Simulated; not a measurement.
**Relaxation of YbSe**

Aim: in YbSe, a database structure at a slightly changed volume, relax cell and atoms, then read levels, charges and fields where it ends.

Program: an electronic-structure code. Level of theory: DFT, r2SCAN, with U = 7.1 eV and J = 0.99 eV on Yb f, no spin polarisation, plane waves, PAW. These are calculated values, not measurements.

**The experiment to reproduce.**

From a printed reference work, data compilation, original work of 1974, for a bulk crystal of YbSe: lattice constant a 5.934 ± 0.001 Å.

How close the calculation comes is told below.

**1. Geometry**

Symmetry: Fm-3m, No. 225, cubic system. The conventional cell has a = 5.704 Å, b = 5.704 Å, c = 5.704 Å, α = 90.00°, β = 90.00°, γ = 90.00°. Around Se (site symmetry m-3m) lie 6 Yb at 2.85 Å. Yb (site symmetry m-3m) has 6 Se at 2.85 Å as nearest neighbours.

Coordinates:

```
Se Yb
1.0
     2.85206    2.85206    5.70412
     5.70412    2.85206    2.85206
     2.85206    5.70412    2.85206
Se Yb
2 2
Direct
  0.25000 0.25000 0.25000
  0.75000 0.75000 0.75000
  0.00000 0.00000 0.00000
  0.50000 0.50000 0.50000
```

It starts from an earlier solution of the starting cell (checkpoint.read).

**2. The walk to rest**

File input.yaml:

```yaml
crystal:
  lattice:
    - [2.85206127, 2.85206127, 5.70412255]
    - [5.70412255, 2.85206127, 2.85206127]
    - [2.85206127, 5.70412255, 2.85206127]
  atoms:
    - { symbol: Se, position: [0.25, 0.25, 0.25] }
    - { symbol: Se, position: [0.75, 0.75, 0.75] }
    - { symbol: Yb, position: [0.0, 0.0, 0.0] }
    - { symbol: Yb, position: [0.5, 0.5, 0.5] }
kpoints:
  mp_grid: { grid: [6, 6, 6], shift: [0, 0, 0] }
magnetization:
  spin_polarized: false
scf:
  occupations: { method: fermi_dirac }
  lower_state_search: "off"
hamiltonian:
  pseudopotentials: { kind: paw }
  xc: r2scan
  hubbard:
    projectors: all-electron-ortho-atomic
    sites: [{ species: Yb, l: f, u: 7.1, j: 0.99 }]
basis:
  ecutwfc: 500
  fft_grid_basis: typed
relax:
  max_steps: 80
  cell: { p_target: 0.0 }
  f_tol: 0.03
output:
  forces: true
  stress: true
  eigenvalues: true
  bader: true
  populations: true
  elf: true
  write_potential: true
  volumetric_format: npy
  dos:
    e_range: [-12, 8]
    de: 0.05
    projected: { site_lists: { Se: [Se], Yb: [Yb] } }
  write_density: true
checkpoint:
  read: saved_state
```

Started as:

```bash
> dft run input.yaml --threads 2 --pin off --max-ram 3584MiB --backend cpu --events-out ev --progress --plain --runs-dir out
```

Standard output, cut to the lines that bear on the results:

```text
Warning: RAYON_NUM_THREADS=2 ignored (pool sized by the plan → 2); use --threads N
Se: projections on atomic orbitals take those of the free atom [Ar] 3d10 4s2 4p4, of charge +0.00 (hamiltonian.pseudopotentials.projection_atoms); the dataset's partial waves leave at most 2.3e-6 of an orbital's norm unspanned inside its sphere
Yb: projections on atomic orbitals take those of the free atom [Kr 4d10] 4f14 5s2 5p6 5d0 6s2, of charge +0.00 (hamiltonian.pseudopotentials.projection_atoms); the dataset's partial waves leave at most 1.5e-4 of an orbital's norm unspanned inside its sphere
[...]
Pseudopotentials: kind: paw
Pseudopotential: Se, paw, valence charge 16, recommended cutoff 500 eV (meta_gga), Se.paw
Pseudopotential: Yb, paw, valence charge 24, recommended cutoff 500 eV (meta_gga), Yb.paw
Functional definition: r2SCAN
[...]
Crystal: 4 atoms, lattice volume = 92.798 Å³
Basis set: ecut = 500 eV, 2413 PW (Γ), exchange–correlation on 216×216×216 points (64 copies of the dense FFT grid, shifted against one another)
Bands: 48, of which v1, the nominal top of the filled ones, is band 40 counted from 1 (39 counted from 0)
Symmetry: 24 space group operations
Space group: Fm-3m (ITA 225), of the structure as read, at distance tolerance 4.5e-5 Å
k-points: 32 of 216
[...]
SCF iter   1: F=-38576.258052 eV  HF=-38576.278372 eV  |F-HF|=2.03e-2  |Δ(HF+E_count)|=         —  Δρ=4.16e-3  dr2=1.24e-2  dr2_τ=5.97e-4  ethr=1.59e-5  ⟨swp⟩=2.0  Hψ=9488  notcnv=0
[...]
relax step   1: F+E_penalty+E_count = -38576.27709677 eV  Δ(F+E_penalty+E_count) = +0.000e0 eV  max|allowed force component| = 2.104e-28 eV/Å  Δτ_max = 0.0000 Å  P = +7.646 GPa  Ω = 92.798 Å³  (8 SCF iters, dr2 threshold 1.00e-7 eV, accepted)
[...]
relax step   2: F+E_penalty+E_count = -38576.49899369 eV  Δ(F+E_penalty+E_count) = -2.219e-1 eV  max|allowed force component| = 5.932e-28 eV/Å  Δτ_max = 0.0000 Å  P = -1.539 GPa  Ω = 107.011 Å³  energy of the carried Pulay correction = -1.783e-3 eV  (9 SCF iters, dr2 threshold 4.00e-7 eV, accepted)
[...]
relax step   3: F+E_penalty+E_count = -38576.51458884 eV  Δ(F+E_penalty+E_count) = -1.560e-2 eV  max|allowed force component| = 3.534e-28 eV/Å  Δτ_max = 0.0000 Å  P = -0.263 GPa  Ω = 104.335 Å³  energy of the carried Pulay correction = -1.466e-3 eV  (7 SCF iters, dr2 threshold 4.00e-7 eV, accepted)
[...]
SCF iter   1: F=-38576.515028 eV  HF=-38576.514088 eV  |F-HF|=9.40e-4  |Δ(HF+E_count)|=         —  Δρ=1.60e-4  dr2=3.30e-5  dr2_τ=5.06e-4  ethr=8.90e-8  ⟨swp⟩=3.0  Hψ=8274  notcnv=0
[...]
```

**3. The output, continued**

The log, continued:

```text
SCF iter   2: F=-38576.515065 eV  HF=-38576.515071 eV  |F-HF|=5.72e-6  |Δ(HF+E_count)|=   9.84e-4  Δρ=1.05e-4  dr2=1.61e-5  dr2_τ=9.15e-7  ethr=4.13e-8  ⟨swp⟩=3.2  Hψ=3485  notcnv=0
SCF iter   3: F=-38576.515066 eV  HF=-38576.515069 eV  |F-HF|=3.57e-6  |Δ(HF+E_count)|=   1.74e-6  Δρ=6.93e-5  dr2=3.63e-6  dr2_τ=3.67e-7  ethr=2.01e-8  ⟨swp⟩=2.0  Hψ=2436  notcnv=0
SCF iter   4: F=-38576.515064 eV  HF=-38576.515071 eV  |F-HF|=7.00e-6  |Δ(HF+E_count)|=   1.12e-6  Δρ=4.47e-5  dr2=1.40e-6  dr2_τ=2.95e-7  ethr=4.54e-9  ⟨swp⟩=3.0  Hψ=3493  notcnv=0
SCF iter   5: F=-38576.515069 eV  HF=-38576.515069 eV  |F-HF|=1.22e-7  |Δ(HF+E_count)|=   1.36e-6  Δρ=1.83e-5  dr2=1.98e-7  dr2_τ=5.09e-8  ethr=1.76e-9  ⟨swp⟩=3.0  Hψ=3739  notcnv=0
SCF iter   6: F=-38576.515069 eV  HF=-38576.515069 eV  |F-HF|=1.79e-8  |Δ(HF+E_count)|=   4.68e-8  Δρ=4.09e-6  dr2=1.37e-8  dr2_τ=2.32e-9  ethr=2.17e-10  ⟨swp⟩=12.6  Hψ=14460  notcnv=0
SCF 4 converged in 6 iterations: F = -38576.515069 eV  dr2 = 1.37e-8
relax step   4: F+E_penalty+E_count = -38576.51506926 eV  Δ(F+E_penalty+E_count) = -4.804e-4 eV  max|allowed force component| = 1.515e-28 eV/Å  Δτ_max = 0.0000 Å  P = +0.014 GPa  Ω = 103.799 Å³  energy of the carried Pulay correction = -1.402e-3 eV  (6 SCF iters, dr2 threshold 1.74e-7 eV, accepted)
Initial wavefunctions: pseudopotential atomic-orbital guess (no wavefunctions were taken with the density)
iter 1 solved again at ethr=1.24e-8 eV; its pass at ethr=3.10e-3 eV (dr2=9.88e-6 eV) is discarded
SCF iter   1: F=-38576.517250 eV  HF=-38576.516037 eV  |F-HF|=1.21e-3  |Δ(HF+E_count)|=         —  Δρ=3.70e-4  dr2=4.32e-6  dr2_τ=1.43e-5  ethr=1.24e-8  ⟨swp⟩=4.8  Hψ=11918  notcnv=0
preconditioner: auto → Resta (q_TF=auto, 2.612 Å⁻¹)  ε∞=6.3  [insulator: Δε(μ)=1.343 eV  Ē_g=11.866 eV  σ=0.100 eV  W_gap=1.00  n_scr=28 (ndim 8)  ℏωp=27.3 eV  f_vac=0.044  D(μ)=0.00/eV (n_scr^D=0)  ε∞_Penn≈6.3]
SCF iter   2: F=-38576.517303 eV  HF=-38576.517014 eV  |F-HF|=2.89e-4  |Δ(HF+E_count)|=   9.77e-4  Δρ=1.98e-4  dr2=4.41e-6  dr2_τ=1.27e-5  ethr=5.40e-9  ⟨swp⟩=3.0  Hψ=3251  notcnv=0
SCF iter   3: F=-38576.517308 eV  HF=-38576.517220 eV  |F-HF|=8.73e-5  |Δ(HF+E_count)|=   2.06e-4  Δρ=1.04e-4  dr2=3.63e-7  dr2_τ=3.88e-6  ethr=5.40e-9  ⟨swp⟩=3.2  Hψ=2915  notcnv=0
SCF iter   4: F=-38576.517310 eV  HF=-38576.517310 eV  |F-HF|=5.48e-7  |Δ(HF+E_count)|=   8.95e-5  Δρ=1.42e-5  dr2=1.32e-7  dr2_τ=4.38e-8  ethr=4.54e-10  ⟨swp⟩=3.0  Hψ=3517  notcnv=0
SCF iter   5: F=-38576.517310 eV  HF=-38576.517310 eV  |F-HF|=7.11e-9  |Δ(HF+E_count)|=   6.01e-7  Δρ=3.95e-6  dr2=2.15e-8  dr2_τ=1.27e-9  ethr=1.66e-10  ⟨swp⟩=2.0  Hψ=2818  notcnv=0
SCF iter   6: F=-38576.517310 eV  HF=-38576.517310 eV  |F-HF|=1.18e-7  |Δ(HF+E_count)|=   1.05e-7  Δρ=3.95e-6  dr2=3.35e-9  dr2_τ=4.80e-9  ethr=2.69e-11  ⟨swp⟩=2.0  Hψ=2818  notcnv=0
SCF iter   7: F=-38576.517310 eV  HF=-38576.517310 eV  |F-HF|=6.62e-10  |Δ(HF+E_count)|=   1.20e-7  Δρ=3.74e-7  dr2=1.21e-10  dr2_τ=2.65e-11  ethr=4.19e-12  ⟨swp⟩=2.0  Hψ=2583  notcnv=0
SCF iter   8: F=-38576.517310 eV  HF=-38576.517310 eV  |F-HF|=7.28e-11  |Δ(HF+E_count)|=  7.28e-10  Δρ=1.74e-7  dr2=1.65e-11  dr2_τ=2.51e-12  ethr=1.00e-12  ⟨swp⟩=8.0  Hψ=9823  notcnv=0
SCF 5 converged in 8 iterations: F = -38576.517310 eV  dr2 = 1.65e-11
relax step   5: F+E_penalty+E_count = -38576.51731044 eV  Δ(F+E_penalty+E_count) = -2.241e-3 eV  max|allowed force component| = 1.998e-28 eV/Å  Δτ_max = 0.0000 Å  P = +0.040 GPa  Ω = 103.799 Å³  stress off target by 4.03e-2 GPa  SCF on the basis re-selected at this cell (its energy is not comparable with the rows above)  (8 SCF iters)
basis re-selected at this cell: Δ(F+E_penalty+E_count) = -2.241e-3 eV, ΔP = +0.026 GPa vs the last step (what re-selecting the basis moved, of the pressure what is left beyond the Pulay correction that the steps carried, after the strain that the cell walked since its last selection, with what the two solves' SCF thresholds leave and, on support functions, any second-order correction that the steps lacked; it is no measure of the basis error at this ecutwfc). This SCF's stress stands 4.03e-2 GPa from its target on what of the cell is left free (relax.cell.stress_tol is 5.00e-2 GPa) and its largest allowed force component is 2.00e-28 eV/Å (relax.f_tol is 3.00e-2 eV/Å): within both
SCF converged after 8 iterations
Free energy (F): -38576.517310 eV
Harris-Foulkes:  -38576.517310 eV  (|F-HF|=7.28e-11)
Internal energy: -38576.517183 eV  (E = F + TS)
E sigma→0 (E₀):  -38576.517247 eV
Entropy (-TS):   -0.000127 eV (-0.032 meV/atom)
Fermi energy:    11.455101 eV
--- Per-component energies (eV) ---
  E_band       = -677.783328
  E_kinetic    = 946.762942
  E_local      = -16587.667522  (includes V_loc(G=0)·N_el)
  E_nonlocal   = -71.987720
  E_hartree    = 7562.397198
  E_xc         = -518.550583
  E_vxc        = -669.474057  (∫ρ·V_xc dr)
  E_hubbard    = 0.207766  (on-site DFT+U / exact-exchange correction)
  E_vhub       = -84.916149  (the Hubbard potential's part of the band-sum identity)
  E_paw        = -18593.875477  (= ΣΔE_a)
  E_vpaw       = 626.646470  (= ΣTr[D̂ρ^β])
  E_aug_tail   = -0.000432  (compensation charges beyond the density's cutoff)
  E_vtau       = 38.059155  (kinetic-family band-sum trace: ∫τ·v_τ [+ j·A + Jᵃ·Aᵃ] dr)
  E_ewald      = -11311.972227
  E_core_change = -1.831128  (= ΣΔE_core)
  E_smearing   = -0.000127  (= −TS)
  E_closure    = -0.000000  (closes the sum)
  Σ components = -38576.517310   (vs F -38576.517310, Δ=0.00e0)
--- DFT+U+J on-site energies (Liechtenstein; fll double counting; per corrected site; eV) ---
  site 2 (l=f): U=7.1000  J=0.9900  Tr N=13.9659  E_int=601.579149  E_dc=601.475266  E_U=0.103883
  site 3 (l=f): U=7.1000  J=0.9900  Tr N=13.9659  E_int=601.579149  E_dc=601.475266  E_U=0.103883
--- Forces (eV/Å), atoms counted from 1 ---
  atom   1  Se     0.00000000     0.00000000     0.00000000
  atom   2  Se    -0.00000000     0.00000000     0.00000000
  atom   3  Yb     0.00000000     0.00000000    -0.00000000
  atom   4  Yb     0.00000000     0.00000000    -0.00000000
  max |Σ_I F_I| component: 2.78e-28 eV/Å
--- Stress (GPa, compression-positive) ---
        0.040115      -0.000148      -0.000148
       -0.000148       0.040115      -0.000148
       -0.000148      -0.000148       0.040115
  P = ⅓ Tr σ = 0.0401 GPa (0.401 kbar)
--- Band table (eV; the first three rows and the last of 32) ---
  k-point 0: bands = ["-40.2876", "-40.2842", "-36.8459", "-36.8459", "-36.8459", "-36.8459", "-36.8392", "-36.8392", "-36.8391", "-36.8391", "-36.8390", "-36.8390", "-12.3687", "-12.2176", "-12.2176", "-12.2078", "-12.2075", "-12.2075", "-2.6008", "-1.7430", "6.1535", "8.3364", "8.3364", "8.9935", "8.9935", "8.9945", "9.8852", "9.8872", "9.9038", "9.9038", "9.9671", "9.9671", "9.9919", "9.9920", "9.9920", "9.9952", "9.9968", "10.7281", "10.7281", "10.7288", "13.3673", "14.1855", "14.1855", "14.1877", "15.1198", "15.1850", "15.1850", "16.7472"]
  k-point 1: bands = ["-40.2868", "-40.2841", "-36.8459", "-36.8459", "-36.8458", "-36.8458", "-36.8392", "-36.8392", "-36.8391", "-36.8391", "-36.8390", "-36.8390", "-12.3490", "-12.2429", "-12.2399", "-12.2229", "-12.2140", "-12.2117", "-2.4241", "-1.7797", "6.4870", "8.1351", "8.2333", "8.3400", "8.8760", "8.8977", "9.8974", "9.9091", "9.9181", "9.9190", "9.9681", "9.9710", "9.9753", "9.9759", "9.9876", "9.9954", "10.0122", "10.2300", "10.4550", "10.4878", "13.8761", "14.2695", "14.9293", "15.0360", "15.2230", "15.5959", "15.9759", "16.6134"]
  k-point 2: bands = ["-40.2852", "-40.2838", "-36.8458", "-36.8458", "-36.8458", "-36.8456", "-36.8392", "-36.8391", "-36.8391", "-36.8390", "-36.8390", "-36.8389", "-12.3088", "-12.3006", "-12.2901", "-12.2328", "-12.2276", "-12.2259", "-2.0728", "-1.8232", "7.0901", "7.1459", "7.7469", "8.3613", "8.5157", "8.6610", "9.9224", "9.9279", "9.9327", "9.9383", "9.9386", "9.9470", "9.9642", "9.9703", "9.9763", "9.9879", "10.0100", "10.0616", "10.1440", "10.2219", "13.5888", "14.4349", "15.4757", "16.1981", "16.5000", "16.5600", "16.7390", "16.9350"]
  k-point 31: bands = ["-40.2859", "-40.2859", "-36.8459", "-36.8459", "-36.8459", "-36.8459", "-36.8392", "-36.8392", "-36.8391", "-36.8391", "-36.8391", "-36.8391", "-12.2897", "-12.2897", "-12.2126", "-12.2126", "-12.2126", "-12.2126", "-2.1966", "-2.1966", "7.4337", "7.4337", "8.6890", "8.6890", "8.6890", "8.6890", "9.9052", "9.9052", "9.9480", "9.9480", "9.9480", "9.9480", "9.9936", "9.9936", "10.0935", "10.0935", "10.1890", "10.1890", "10.1890", "10.1890", "14.1576", "14.1576", "15.2413", "15.2413", "15.2413", "15.2413", "16.3171", "16.3171"]
Occupation matrices written to <dir>
--- Relaxed structure (4 steps of the walk, 4 accepted, 1 SCFs on fresh bases) ---
  F+E_penalty+E_count = -38576.51731044 eV   max|allowed force component| = 1.998e-28 eV/Å   (the final SCF, on the basis selected at the relaxed cell)
  cell:  # Å, volume = 103.7995 Å³
    - [2.959915403005489, 2.959915403005489, 5.920731287962015]
    - [5.920731287962014, 2.959915403005489, 2.959915403005489]
    - [2.959915403005489, 5.920731287962014, 2.959915403005489]
  atoms:
    - { symbol: Se, position: [0.24999999999999994, 0.2500000000000001, 0.2500000000000001] }
    - { symbol: Se, position: [0.75, 0.75, 0.75] }
    - { symbol: Yb, position: [-4.347734714140631e-34, 1.9062180167107937e-33, -1.6670246192928703e-33] }
    - { symbol: Yb, position: [0.4999999999999999, 0.5000000000000002, 0.5000000000000002] }
--- Löwdin populations: 4 sites ---
  site symbol       q [e]
     0     Se     16.2245
     1     Se     16.2245
     2     Yb     23.7436
     3     Yb     23.7436
  spilling = 0.000798 (of n_electrons = 80.000000)
--- Bader charges: 4 sites ---
  site symbol  charge [e]  shift [e]
     0     Se     -1.4506     0.0000
     1     Se     -1.4506     0.0000
     2     Yb      1.4506     0.0000
     3     Yb      1.4506     0.0000
  estimated error of the sums over rays = 3.2e-4 e
```

Wall time 95 s (2 threads of Arm Neoverse V2, shared host); peak memory 1.4 GiB.

The steps of the relaxation:

| step | energy from step 1 (eV/cell) | largest force component (eV/Å) | pressure (GPa) | volume (Å³) |
| --- | --- | --- | --- | --- |
| 1 | 0.0000 | 0.0000 | 7.65 | 92.80 |
| 2 | -0.2219 | 0.0000 | -1.54 | 107.01 |
| 3 | -0.2375 | 0.0000 | -0.26 | 104.33 |
| 4 | -0.2380 | 0.0000 | 0.01 | 103.80 |
| 5 | -0.2402 | 0.0000 | 0.04 | 103.80 |

Step 1 is the start. Step 5 repeats the geometry before on a plane-wave basis chosen anew for that cell, so the energy can jump there without any move; the table keeps such jumps.

| input's cell | before | after | change |
| --- | --- | --- | --- |
| a (Å) | 6.986 | 7.251 | +3.8 % |
| b (Å) | 6.986 | 7.251 | +3.8 % |
| c (Å) | 6.986 | 7.251 | +3.8 % |
| volume (Å³/atom) | 23.20 | 25.95 | +11.9 % |

**4. Density of states**

States per cell by energy window, from dos.tsv and pdos.tsv (tetrahedra; eV from the Fermi level):

| from | to | total | Se p | Yb d | Yb f |
| --- | --- | --- | --- | --- | --- |
| -6.0 | -5.0 | 0.10 | 0.06 | 0.03 | 0.00 |
| -5.0 | -4.0 | 3.41 | 2.31 | 0.62 | 0.05 |
| -4.0 | -3.0 | 5.41 | 4.04 | 0.92 | 0.28 |
| -3.0 | -2.0 | 3.09 | 2.16 | 0.36 | 0.53 |
| -2.0 | -1.0 | 27.82 | 0.59 | 0.22 | 26.95 |
| -1.0 | 0.0 | 0.19 | 0.06 | 0.01 | 0.12 |
| 0.0 | 1.0 | 0.02 | 0.00 | 0.02 | 0.00 |
| 1.0 | 2.0 | 0.72 | 0.05 | 0.63 | 0.01 |
| 2.0 | 3.0 | 1.75 | 0.13 | 1.30 | 0.01 |
| 3.0 | 4.0 | 3.00 | 0.17 | 1.96 | 0.01 |

On the mesh the valence top lies at -0.73 eV and the conduction bottom at 0.62 eV on this scale.

**5. Atomic charges**

Gathered by element (positive charge: electrons given up): Löwdin charges also hold the electrons that the projection spills.

| element | atoms | Bader charge (e) | Bader volume (Å³) | Löwdin charge (e) |
| --- | --- | --- | --- | --- |
| Se | 2 | -1.45 | 34.7 | -0.23 |
| Yb | 2 | +1.45 | 17.2 | +0.26 |

Occupation eigenvalues of the Hubbard shells:

| atom | shell | spin | eigenvalues |
| --- | --- | --- | --- |
| Yb3 | f | each | 1.00 1.00 1.00 1.00 1.00 1.00 1.00 |
| Yb4 | f | each | 1.00 1.00 1.00 1.00 1.00 1.00 1.00 |

**6. Real-space fields**

Maps in the plane spanned by b and c at height 0.750 along a (axes of the input's cell), one cell: b runs left to right (22 points from zero), c bottom to top (22 points), 34° apart. Inside the augmentation spheres the fields are the smooth ones.

Valence density. Ten steps from '0' (0.03 e/Å³) to '9' (41.50 e/Å³), finer at the low end (step k begins (100^(k/10) - 1)/99 of the way up):
```
0000011000112221000000
0000000000012332100000
0000000000012365310000
0000000000001258741000
0000000000000137984100
0000000000000014897310
0000000000000001478521
1000000000000000135632
1000000000000000012332
1100011000000000001222
1100011110000000000111
1100001221000000000001
0000001222100000000000
0000000122210000000000
0000000012210000000000
1000000001111000000001
1110000000011000000001
1221000000000000000000
1222100000000000000000
0122210000000000000000
0012210000111000000000
0001111000111110000000
```

ELF. Ten even steps from '0' (0.02) to '9' (0.81):
```
1100122004999999851001
0110001001799999996100
0011000000499966999610
0000000000179962489961
0000000000038994038995
3000000000005998304998
7100000000001699842699
9400000011000169996699
9710010001100016999999
9940022100111001589999
9971024310011000037999
9984014552001100001479
7885102565200110000014
1455200256510010000000
0012200025531000000000
2100000002442000000012
4420000000122100000002
3552000221000000000001
1565200255410000000100
0256520158874100000110
0025541048999741000011
1001342017999997300001
```

Atoms within 0.2 Å of the plane, in fractions of b and c: Se at (0.75, 0.75).

**7. Results**

| quantity | value |
| --- | --- |
| moves | 3 |
| energy gained | 59.5 meV/atom |
| largest move | 0.00 Å |
| space group (0.01 Å), before / after | Fm-3m / Fm-3m |
| cell | a = 7.251 Å, b = 7.251 Å, c = 7.251 Å, α = 33.56°, β = 33.56°, γ = 33.56° |
| volume | 25.95 Å³/atom (+11.9 %) |
| pressure at the end | 0.04 GPa |
| gap (mesh) | 1.35 eV, indirect |
| least direct gap | 1.77 eV |
| Bader charges | Se -1.45, Yb +1.45 e |

In words: The volume grew by 11.9 %, and the atoms end where they began within the cell; the energy fell by 59.5 meV per atom. The run held to 24 symmetry operations, so a lower structure without them is not ruled out. It is gapped: 1.35 eV, with the least direct gap at 1.77 eV; within 0.7 eV of the edges the states project mainly on Yb f (96 %) below and Yb d (93 %) above. By Bader's partition Yb gives up most (+1.45 e) and Se takes most (-1.45 e).

Measured lattice constant a of YbSe: 5.934 Å (a printed reference work, data compilation, original work of 1974). This calculation gives 5.921 Å (-0.2 %). The calculation has no thermal expansion or zero-point motion, which count for tenths of a per cent.

Caveats: no spin polarisation, so a magnetic state may lie lower.
